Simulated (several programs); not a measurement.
## Many methods on one cell: BaZrO₃ (cubic perovskite)

Measured values to be reproduced:
- volume: 14.74 Å³ an atom (from the lattice constants; cubic cell edge; 299.15 K; a printed reference work on lattice parameters of perovskite-type crystals)

BaZrO₃, cubic perovskite, relaxed with r2SCAN in the unnamed code, was computed with several methods. It is cubic, Pm-3m (No. 221); a = 4.205 Å in the conventional setting, 14.87 Å³ an atom. Ba is surrounded by 12 O at 2.97 Å; Zr is surrounded by 6 O at 2.10 Å; O is surrounded by 2 Zr at 2.10 Å and 4 Ba at 2.97 Å. No spin polarisation and no zero-point or thermal motion.

```cif
data_structure
_symmetry_space_group_name_H-M 'Pm-3m'
_symmetry_Int_Tables_number 221
_cell_length_a 4.2054
_cell_length_b 4.2054
_cell_length_c 4.2054
_cell_angle_alpha 90.000
_cell_angle_beta 90.000
_cell_angle_gamma 90.000
_cell_volume 74.37
loop_
_atom_site_label
_atom_site_type_symbol
_atom_site_symmetry_multiplicity
_atom_site_Wyckoff_symbol
_atom_site_fract_x
_atom_site_fract_y
_atom_site_fract_z
_atom_site_occupancy
Ba1 Ba 1 a 0.00000 0.00000 0.00000 1
Zr1 Zr 1 b 0.50000 0.50000 0.50000 1
O1 O 3 c 0.50000 0.50000 0.00000 1
```

Gaps and times are for a single point on this cell; volume and bulk modulus come from each method's own relaxation or energy curve at fixed shape. Times are rough, from shared hosts (Intel Xeon Platinum 8375C CPU @ 2.90GHz; NVIDIA H100 80GB HBM3). Each method has its own mesh and cell size. A dagger marks a closed or tiny gap in a crystal that DFT finds insulating: a failure of the method or a wrong SCF state. PM6 (MOPAC), PM7 (MOPAC), GFN2-xTB (tblite) treat a cluster of cells at its zone centre, which samples few k points: where these miss a band edge, the gap comes out too large for that reason alone. Gaps from k meshes are read at a limited set of points (mesh, symmetry points, PBE's band edges), so each method's own least gap may be somewhat smaller. xTB and the PM methods were fitted mostly to molecules, and can miss a solid's gap by electronvolts. Minimal bases can be far off for gaps. Times of the plane-wave ladder aren't listed, since it ran on unlike processors and cards. GLLB-SC's gap includes the derivative discontinuity. d marks a direct gap, i an indirect one (no mark: not told apart), a dash a value that wasn't computed or didn't pass its checks.

```csv
method,kind,gap (eV),own volume (Å³/atom),bulk modulus (GPa),atoms computed,processor time
PBEsol,semilocal,–,14.61,–,5,–
light PBE (260 eV and a coarse mesh),light plane-wave,2.85 i,–,–,5,1 s
LDA,semilocal,3.11 i,14.27,–,5,–
PBE,semilocal,3.22 i,15.11,149,5,–
PM7 (MOPAC),semi-empirical,3.04,–,–,cluster,–
r2SCAN,semilocal,3.73 i,14.87,163,5,–
GFN2-xTB (tblite),tight binding,0.00†,–,–,cluster,–
GLLB-SC (GPAW),model potential,6.15,–,–,5,–
PBE+SOC,semilocal,3.19 i,–,–,5,–
PBE/SZV (CP2K),small basis,2.23 d,15.93,144,5,–
HSE06,hybrid,4.69 i,–,–,5,–
PM6 (MOPAC),semi-empirical,3.55,–,–,cluster,–
PBE/DZVP (CP2K),small basis,3.08 i,15.20,151,5,–
LC-ωPBE,hybrid,10.16 i,–,–,5,–
PBE0,hybrid,5.44 i,–,–,5,–
DDH-PBE0,hybrid,5.03 i,–,–,5,–
```

Against HSE06 (4.69 eV) and with closed or daggered gaps left aside, the nearest gap at the points sampled is that of DDH-PBE0 (+0.34 eV) and the farthest that of LC-ωPBE (+5.47 eV). HSE06 is only a yardstick of convenience: for gaps this wide it usually falls short of measured ones, so a larger value can be the better one.

Volumes against r2SCAN's: PBEsol -1.8 %, LDA -4.1 %, PBE +1.6 %, PBE/SZV (CP2K) +7.1 %, PBE/DZVP (CP2K) +2.2 %.

Runs without a result: GFN1-xTB (tblite) (single point).

Comparison with experiment:
- Volume, measured 14.74 Å³ an atom: PBEsol -0.9 %, LDA -3.2 %, PBE +2.5 %, r2SCAN +0.9 %, PBE/SZV (CP2K) +8.0 %, PBE/DZVP (CP2K) +3.1 %.
The calculations are for a static lattice; samples hold vibrations, temperature and, in optical gaps, excitons. A measured value is shown where most reports agree with it, and only for the quantities listed.

Only the rows marked +SOC include spin-orbit coupling.
